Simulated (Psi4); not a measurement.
# NaCl (SMILES [Na][Cl]) at wB97M-V/def2-TZVPD (sweep point 7)

What is the vertical ionisation energy of NaCl at wB97M-V/def2-TZVPD (sweep point 7)? The job is set up through a Python script.

The calculation is run with Psi4 1.11.

4 further runs of the same task are left out: 4 set aside as unsound or not needed.

**What is known from experiment.**

The values below come from reference works and describe the free NaCl monomer, not the rock-salt crystal. As compiled figures, they suit a general check of a calculation better than a fine test. The equilibrium bond length is given as 2.36 Å [7] and, for Na³⁵Cl, as 236.1 pm [5], which agree within rounding. The rotational constant is 0.218 cm⁻¹ [9], as expected for the ³⁵Cl species at that distance. For the stretching vibration, the reference works give 366 cm⁻¹ [11] and, for Na³⁵Cl, 364.6 cm⁻¹ [5] and 380 cm⁻¹ [10]. The last is an old, rough figure and lies well above the usual harmonic wavenumber of about 365 cm⁻¹. The 364.6 cm⁻¹ value is labelled a fundamental [5], but it matches the harmonic constant; anharmonicity puts the true fundamental some 3 to 4 cm⁻¹ lower. It is therefore best compared with a calculated harmonic wavenumber.

The dipole moment is listed as 8.97 D [7], 9.00 D [8] and, for Na³⁵Cl, 30.05 × 10⁻³⁰ C m [5]; the last is equivalent to about 9.0 D. Bond energies depend on the dissociation limit chosen. Measured from the potential minimum, separation into Na⁺ and Cl⁻ takes 5.750 eV [4], whereas separation of Na³⁵Cl into neutral atoms takes 406 kJ/mol [5], or about 4.2 eV. The gap of about 1.5 eV is the ionisation energy of sodium less the electron affinity of chlorine, so the two figures are consistent. An experimental bond energy of 98 kcal/mol [6], about 410 kJ/mol, also fits the neutral limit. The first ionisation energy of the monomer is 8.92 ± 0.06 eV [1]. Its electron affinity is given as 0.727 ± 0.01 eV [2] and as 0.66 eV [3]; the lower figure is an older one, and the higher is to be preferred.

Sources

[1] a printed reference work, on gas-phase ionization energies and ion thermochemistry of chlorine compounds
[2] a printed reference work, on electron affinities of molecules and radicals
[3] a printed reference work, on molecular dipole moments, polarizabilities and electron affinities
[4] a printed reference work, on ionic bond model for alkali halide molecules
[5] a printed reference work, on ionic bonding in gas-phase alkali halide molecules
[6] a printed reference work, on polar covalence and bond energies of gaseous halides
[7] a printed reference work, on thermodynamic properties and molecular dipole moments tables
[8] a printed reference work, on bond lengths and dipole moments of small molecules
[9] a printed reference work, on rotational energy levels and spectroscopy of linear molecules
[10] a printed reference work, on molecular spectroscopy data for small molecules
[11] a printed reference work, on vibrational frequencies versus valence and coordination number

The runs below aren't set against these values.

## 1. The structure to begin with

The species is NaCl (2 atoms), meant as a singlet with charge 0. SMILES: `[Na][Cl]`. Geometry: relaxed at PBE0-D4/def2-TZVP.

Bond lengths: Na1–Cl2 2.358 Å.

## 2. A single-point energy at wB97M-V/def2-TZVPD (sweep point 7)

File job.py:

```python
import psi4

psi4.set_memory('1600 MB')
psi4.set_num_threads(1)
psi4.set_output_file('psi4.out', False)

m = psi4.geometry("""
Na    -1.87007297     0.57466571    -0.97698841
Cl     1.92581989    -0.68823825     0.98454731
units au
symmetry c1
""")

options = {'basis': 'def2-TZVPD', 'puream': True, 'scf_type': 'pk', 'dft_radial_points': 150, 'dft_spherical_points': 974}
psi4.set_options(options)

energy_value, wavefunction = psi4.energy('wb97m-v', molecule=m, return_wfn=True)
print(f'wb97m-v energy: {energy_value:.10f} Eh')
for k, v in sorted(psi4.core.scalar_variables().items()):
    print(f'{k:45s} {v:18.10f}')
```

On the command line:

```sh
$ python job.py
```

psi4.out:

```text
[...]
  Running in c1 symmetry.
[...]
  Nuclear repulsion =   41.970734349592057
[...]
  Multiplicity = 1
[...]
  Nalpha       = 14
  Nbeta        = 14
[...]
    Number of basis functions: 81
[...]
   @RKS iter   1:  -622.45793930426169   -3.75920e-01   5.15262e-03 DIIS/ADIIS
[...]
   @RKS iter   7:  -622.53974424001626   -1.49971e-07   9.26773e-07 DIIS
[...]
    Orbital Energies [Eh]
    ---------------------
    Doubly Occupied:
       1A   -101.749110     2A    -38.752106     3A     -9.522081
       4A     -7.221836     5A     -7.220978     6A     -7.220978
       7A     -2.395900     8A     -1.298340     9A     -1.298340
      10A     -1.296807    11A     -0.807281    12A     -0.341456
      13A     -0.325208    14A     -0.325208
[...]
  @RKS Final Energy:  -622.53974424001626
   => Energetics <=
    Nuclear Repulsion Energy =             41.9707343495920568
    One-Electron Energy =                -948.9673087890794250
    Two-Electron Energy =                 317.1061430459982944
    DFT Exchange-Correlation Energy =     -32.7689487491549727
    Empirical Dispersion Energy =           0.0000000000000000
    VV10 Nonlocal Energy =                  0.1196359026278929
    Total Energy =                       -622.5397442400161481
[...]
 Multipole Moments:
 ------------------------------------------------------------------------------------
     Multipole            Electronic (a.u.)      Nuclear  (a.u.)        Total (a.u.)
 ------------------------------------------------------------------------------------
 L = 1.  Multiply by 2.5417464519 to convert [e a0] to [Debye]
 Dipole X            :          0.0000000           -0.0000000            0.0000000
 Dipole Y            :         -0.0000000           -0.0000000           -0.0000000
 Dipole Z            :         -3.9484959            0.4742098           -3.4742862
 Magnitude           :                                                    3.4742862
[...]
```

On the terminal:

```text
wb97m-v energy: -622.5397442400 Eh
CURRENT ENERGY                                   -622.5397442400
CURRENT REFERENCE ENERGY                         -622.5397442400
DD SOLVATION ENERGY                                 0.0000000000
DFT FUNCTIONAL TOTAL ENERGY                      -622.5397442400
DFT TOTAL ENERGY                                 -622.5397442400
DFT VV10 ENERGY                                     0.1196359026
DFT XC ENERGY                                     -32.7689487492
GRID ELECTRONS ALPHA                               14.0000000371
GRID ELECTRONS BETA                                14.0000000371
GRID ELECTRONS TOTAL                               28.0000000741
NUCLEAR REPULSION ENERGY                           41.9707343496
ONE-ELECTRON ENERGY                              -948.9673087891
PCM POLARIZATION ENERGY                             0.0000000000
PE ENERGY                                           0.0000000000
SCF ITERATION ENERGY                             -622.5397442400
SCF ITERATIONS                                      7.0000000000
SCF TOTAL ENERGY                                 -622.5397442400
TWO-ELECTRON ENERGY                               317.1061430460
XC GRID RADIAL POINTS                             150.0000000000
XC GRID SPHERICAL POINTS                          974.0000000000
XC GRID TOTAL POINTS                           284829.0000000000
```

Wall time 22 s (1 thread of Intel Xeon Platinum 8488C (Sapphire Rapids), shared host); peak memory 1 GiB.

## 3. The doublet cation

File job.py:

```python
import psi4

psi4.set_memory(1600000000)
psi4.set_num_threads(1)
psi4.core.set_output_file('run.log', False)

m = psi4.geometry("""
1 2
Na    -1.87007297     0.57466571    -0.97698841
Cl     1.92581989    -0.68823825     0.98454731
units bohr
symmetry c1
""")

psi4.set_options({
    'reference': 'uks',
    'puream': True,
    'scf_type': 'pk',
    'dft_radial_points': 150,
    'dft_spherical_points': 974,
    'maxiter': 150,
})

E = psi4.energy('wb97m-v/def2-TZVPD', molecule=m)
print(f'wb97m-v/def2-TZVPD energy: {E:.10f} Eh')
```

On the command line:

```sh
$ python job.py
```

run.log:

```text
[...]
  Running in c1 symmetry.
[...]
  Nuclear repulsion =   41.970734349592057
[...]
  Multiplicity = 2
[...]
  Nalpha       = 14
  Nbeta        = 13
[...]
    Number of basis functions: 81
[...]
   @UKS iter   1:  -622.19166090616227   -1.09642e-01   2.31290e-03 ADIIS/DIIS
[...]
   @UKS iter   6:  -622.19801137263653   -7.19174e-08   9.42118e-07 DIIS
[...]
   @S^2 Observed:                7.522050631E-01
[...]
    Orbital Energies [Eh]
    ---------------------
    Alpha Occupied:
       1A   -102.140194     2A    -38.973636     3A     -9.909411
       4A     -7.626249     5A     -7.603952     6A     -7.603146
       7A     -2.616931     8A     -1.520072     9A     -1.518934
      10A     -1.518441    11A     -1.182969    12A     -0.714153
      13A     -0.685664    14A     -0.669712
    Alpha Virtual:
      15A     -0.187469    16A     -0.120358    17A     -0.117548
      18A     -0.103520    19A     -0.059431    20A     -0.055160
      21A     -0.053523    22A     -0.048941    23A     -0.035621
      24A     -0.031534    25A     -0.025100    26A      0.016504
[...]
  @UKS Final Energy:  -622.19801137263653
   => Energetics <=
    Nuclear Repulsion Energy =             41.9707343495920568
    One-Electron Energy =                -940.1875128016899907
    Two-Electron Energy =                 308.5391963790454497
    DFT Exchange-Correlation Energy =     -32.6373453558788640
    Empirical Dispersion Energy =           0.0000000000000000
    VV10 Nonlocal Energy =                  0.1169160562949514
    Total Energy =                       -622.1980113726364152
[...]
 Multipole Moments:
 ------------------------------------------------------------------------------------
     Multipole            Electronic (a.u.)      Nuclear  (a.u.)        Total (a.u.)
 ------------------------------------------------------------------------------------
 L = 1.  Multiply by 2.5417464519 to convert [e a0] to [Debye]
 Dipole X            :          0.0000000           -0.0000000            0.0000000
 Dipole Y            :         -0.0000000           -0.0000000           -0.0000000
 Dipole Z            :         -2.6016353            0.4742098           -2.1274256
 Magnitude           :                                                    2.1274256
[...]
```

On the terminal:

```text
wb97m-v/def2-TZVPD energy: -622.1980113726 Eh
```

It took 20 s on 1 thread of Intel Xeon Platinum 8488C (Sapphire Rapids), shared host; peak memory 1 GiB.

## 4. What came out

At wB97M-V/def2-TZVPD (sweep point 7):

```
                                          quantity          value
                        singlet NaCl: total energy  -622.53974 Eh
                       singlet NaCl: dipole moment         8.83 D
                         singlet NaCl: HOMO energy       -8.85 eV
                         singlet NaCl: LUMO energy       -1.08 eV
                       singlet NaCl: HOMO–LUMO gap        7.77 eV
                      doublet cation: total energy  -622.19801 Eh
doublet cation: HOMO energy (highest over α and β)      -17.73 eV
 doublet cation: LUMO energy (lowest over α and β)       -9.81 eV
                              doublet cation: ⟨S²⟩          0.752
vertical ionisation energy (to the doublet cation)       9.299 eV
```

The vertical ionisation energy comes to 9.30 eV (897 kJ/mol). The negative HOMO energy of the first species, 8.85 eV, lies 0.45 eV below that difference.
